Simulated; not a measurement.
# AlFe (Pm-3m): from the first guess to the electronic structure

Computed with an electronic-structure code (DFT PBE, scalar-relativistic, plane waves, PAW, unless a step's input says otherwise).

These runs use a low cutoff (300 eV) and a coarse mesh on purpose, to show what cheap settings give: their numbers aren't properties of the material.

## Step 1: The starting structure

The structure is cubic, space group Pm-3m (No. 221). Conventional cell: a = 2.910 Å, b = 2.910 Å, c = 2.910 Å, α = 90.00°, β = 90.00°, γ = 90.00°. Al (site symmetry m-3m) has 8 Fe at 2.52 Å as nearest neighbours. Fe (site symmetry m-3m) has 8 Al at 2.52 Å as nearest neighbours.

As a file:

```
Al Fe
1.0
     2.91000    0.00000    0.00000
     0.00000    2.91000    0.00000
     0.00000    0.00000    2.91000
Al Fe
1 1
Direct
  0.00000 0.00000 0.00000
  0.50000 0.50000 0.50000
```

The moments start at Fe 2.50 μB.

## Step 2: The first run

File input.yaml:

```yaml
crystal:
  lattice:
    - [2.91, 0.0, 0.0]
    - [0.0, 2.91, 0.0]
    - [0.0, 0.0, 2.91]
  atoms:
    - { symbol: Al, position: [0.0, 0.0, 0.0] }
    - { symbol: Fe, position: [0.5, 0.5, 0.5], spin: 2.5 }
basis:
  ecutwfc: 300
  ecutrho_ratio: 4
kpoints:
  mp_grid: { grid: [6, 6, 6] }
hamiltonian:
  xc: pbe
scf:
  occupations: { method: gaussian, width: 0.05 }
output:
  forces: true
  stress: true
  eigenvalues: true
  populations: true
magnetization:
  spin_polarized: true
```

Command:

```sh
dft run input.yaml --threads 1 --pin off --max-ram 2560MiB --backend cpu --events-out ev --progress --plain --runs-dir out
```

**Question.** How long does this run take on 1 thread of Intel Xeon 6975P-C (Granite Rapids), shared host, and how much memory does it need?

About 1.1 s, with a peak of 0.33 GiB.
